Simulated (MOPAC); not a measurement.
# As2 (SMILES [As]#[As]): MNDO

Aim: the vertical ionisation energy of As2 at MNDO, from 2 runs. 

The results are computed with MOPAC 23.2.5.

2 further runs of the same task are left out: 2 set aside as unsound or not needed.

**What is known from experiment.**

The values describe the free arsenic dimer and come from reference works. For the ground state, X ¹Σg⁺, the compiled equilibrium bond length is 2.103 Å [1] and the compiled harmonic frequency ωe is 429.6 cm⁻¹ [1]. Both refer to the minimum of the potential curve, so a computed bond length and harmonic frequency can be set directly beside them.

The dissociation energy is given as 3.96 eV [1], 91 kcal/mol [3] and 91.6 kcal/mol [4], the last being an old compiled value. The three agree to within 1 kcal/mol, but reference works often draw on the same measurements, so this need not be independent confirmation. The energy is that of breaking the whole triple bond, and the separated atoms have to be computed in their spin-polarised quartet ground state.

The first ionisation potential is compiled as 9.69 eV [2]. It is a difference in total energy between cation and molecule, not an orbital energy.

The enthalpy of formation of the gas from the elements is listed as 53.30 kcal/mol at 0 K [5] and 53.1 kcal/mol at 298.15 K [5]. These are old values and later evaluations are lower, so neither is a sound benchmark. The comparison would also test the description of solid arsenic, the reference state, as much as that of the molecule.

Sources

[1] a printed reference work, on molecular orbitals and spectroscopic parameters of dimers
[2] a printed reference work, on ionic radii, ionisation potentials and electron affinities
[3] a printed reference work, on polar covalent bond energies of small molecules
[4] a printed reference work, on covalent bond energies and electronegativity of elements
[5] a printed reference work, on standard thermochemical data for arsenic and barium compounds

The runs below aren't set against these values.

## 1. Starting point

The species is As2 (2 atoms), meant as a singlet with charge 0. SMILES: `[As]#[As]`. The shape was relaxed beforehand at MNDO.

Bond lengths: As1–As2 1.872 Å.

## 2. Vibrational wavenumbers at MNDO

The input, mol.mop:

```
MNDO FORCE THERMO(298,398,100) THREADS=1 AUX(PRECISION=6)
As2 charge 0
[As]#[As]
As    -0.004005 +1     0.000591 +1     0.105666 +1
As     0.013456 +1    -0.004820 +1     1.977522 +1
```

On the command line:

```bash
mopac mol.mop
```

mol.out:

```text
MOPAC v23.2.5
MNDO CALCULATION RESULTS
[...]
           Empirical Formula: As2  =     2 atoms
      MOLECULAR POINT GROUP   :   D*h
[...]
 DIPOLE           X         Y         Z       TOTAL
 POINT-CHG.     0.000     0.000     0.000     0.000
 HYBRID        -0.000    -0.000     0.000     0.000
 SUM            0.000    -0.000     0.000     0.000
          GRADIENT NORM =   0.00049
[...]
          ZERO POINT ENERGY       0.591 KCAL/MOL
[...]
 FREQUENCY           413.65         As1 -- As2        +100.0% (100.0%)    100.0%
[...]
   TEMP. (K)   PARTITION FUNCTION   H.O.F.    ENTHALPY  HEAT CAPACITY ENTROPY
                                   KCAL/MOL   CAL/MOLE    CAL/K/MOL  CAL/K/MOL
 298.00  VIB.     0.1157D+01                   185.7253     1.4402     0.9131
         ROT.     0.8064D+03                   592.1869     1.9872    15.2868
         INT.     0.9331D+03                   777.9122     3.4274    16.1999
         TRA.     0.1773D+28                  1480.4672     4.9680    40.9213
         TOT.                       36.999    2258.3793     8.3954    57.1211
 298.00  VIB.     0.1157D+01                   185.7253     1.4402     0.9131
         ROT.     0.8064D+03                   592.1869     1.9872    15.2868
[...]
           FORCE CONSTANT IN CARTESIAN COORDINATES (Millidynes/A)
    ATOM   CHEMICAL       X               Y               Z
   NUMBER   SYMBOL  FORCE CONSTANT  FORCE CONSTANT  FORCE CONSTANT
      1      As        3.776455        0.004783        0.004783
      2      As        3.776455        0.004783        0.004783
[...]
 * JOB ENDED NORMALLY *
[...]
```

Wall time 0.06 s (1 thread of Arm Neoverse N1, shared host).

## 3. The doublet cation: a single-point energy at MNDO

The input, run.mop:

```
MNDO DOUBLET CHARGE=1 DISP 1SCF AUX(PRECISION=9) THREADS=1


As    -0.004005 +1     0.000591 +1     0.105666 +1
As     0.013456 +1    -0.004820 +1     1.977522 +1
```

On the command line:

```bash
mopac run.mop
```

run.out:

```text
MOPAC v23.2.5
MNDO CALCULATION RESULTS
[...]
           Empirical Formula: As2  =     2 atoms
      MOLECULAR POINT GROUP   :   D*h
[...]
     SCF FIELD WAS ACHIEVED
[...]
                              SUM =        289.54731 KCAL/MOL = FINAL HEAT OF FORMATION
          TOTAL ENERGY            =       -235.95273 EV
          ELECTRONIC ENERGY       =       -366.79597 EV
          CORE-CORE REPULSION     =        130.84324 EV
          COSMO AREA              =         87.61 SQUARE ANGSTROMS
          COSMO VOLUME            =         73.31 CUBIC ANGSTROMS
          IONIZATION POTENTIAL    =         16.554115 EV
          ALPHA SOMO LUMO (EV)    =        -16.554 -9.132
          BETA  SOMO LUMO (EV)    =        -17.240-10.924
          NO. OF ALPHA ELECTRONS  =          5
          NO. OF BETA  ELECTRONS  =          4
          MOLECULAR WEIGHT        =        149.8432         POINT GROUP:  D*h
[...]
                             CARTESIAN COORDINATES
   1   As       -0.004005000     0.000591000     0.105666000
   2   As        0.013456000    -0.004820000     1.977522000
           Empirical Formula: As2  =     2 atoms
      MOLECULAR POINT GROUP   :   D*h
[...]
              NET ATOMIC CHARGES AND DIPOLE CONTRIBUTIONS
  ATOM NO.   TYPE          CHARGE      No. of ELECS.   s-Pop       p-Pop
    1         As           0.500000        4.5000     1.83208     2.66792
    2         As           0.500000        4.5000     1.83208     2.66792
 DIPOLE           X         Y         Z       TOTAL
 POINT-CHG.     0.000    -0.000     0.000     0.000
 HYBRID        -0.000     0.000    -0.000     0.000
 SUM            0.000    -0.000     0.000     0.000
[...]
                    (S**2)  =    0.756463
[...]
 * JOB ENDED NORMALLY *
[...]
```

Wall time 0.04 s (1 thread of Arm Neoverse N1, shared host).

## 4. Summary of results

Level: MNDO.

```
                                          quantity           value
                    run 2, MNDO: heat of formation   37.0 kcal/mol
                  run 2, MNDO: harmonic wavenumber        414 cm⁻¹
                    run 2, MNDO: zero-point energy      2.5 kJ/mol
                      doublet cation: total energy     -8.67110 Eh
        doublet cation: HOMO energy (over α and β)       -16.55 eV
                 doublet cation: heat of formation  289.5 kcal/mol
                              doublet cation: ⟨S²⟩           0.756
vertical ionisation energy (to the doublet cation)       10.952 eV
```

The vertical ionisation energy comes to 10.95 eV (1057 kJ/mol). The one mode (run 2, MNDO) is real, so the shape is a minimum at this level.
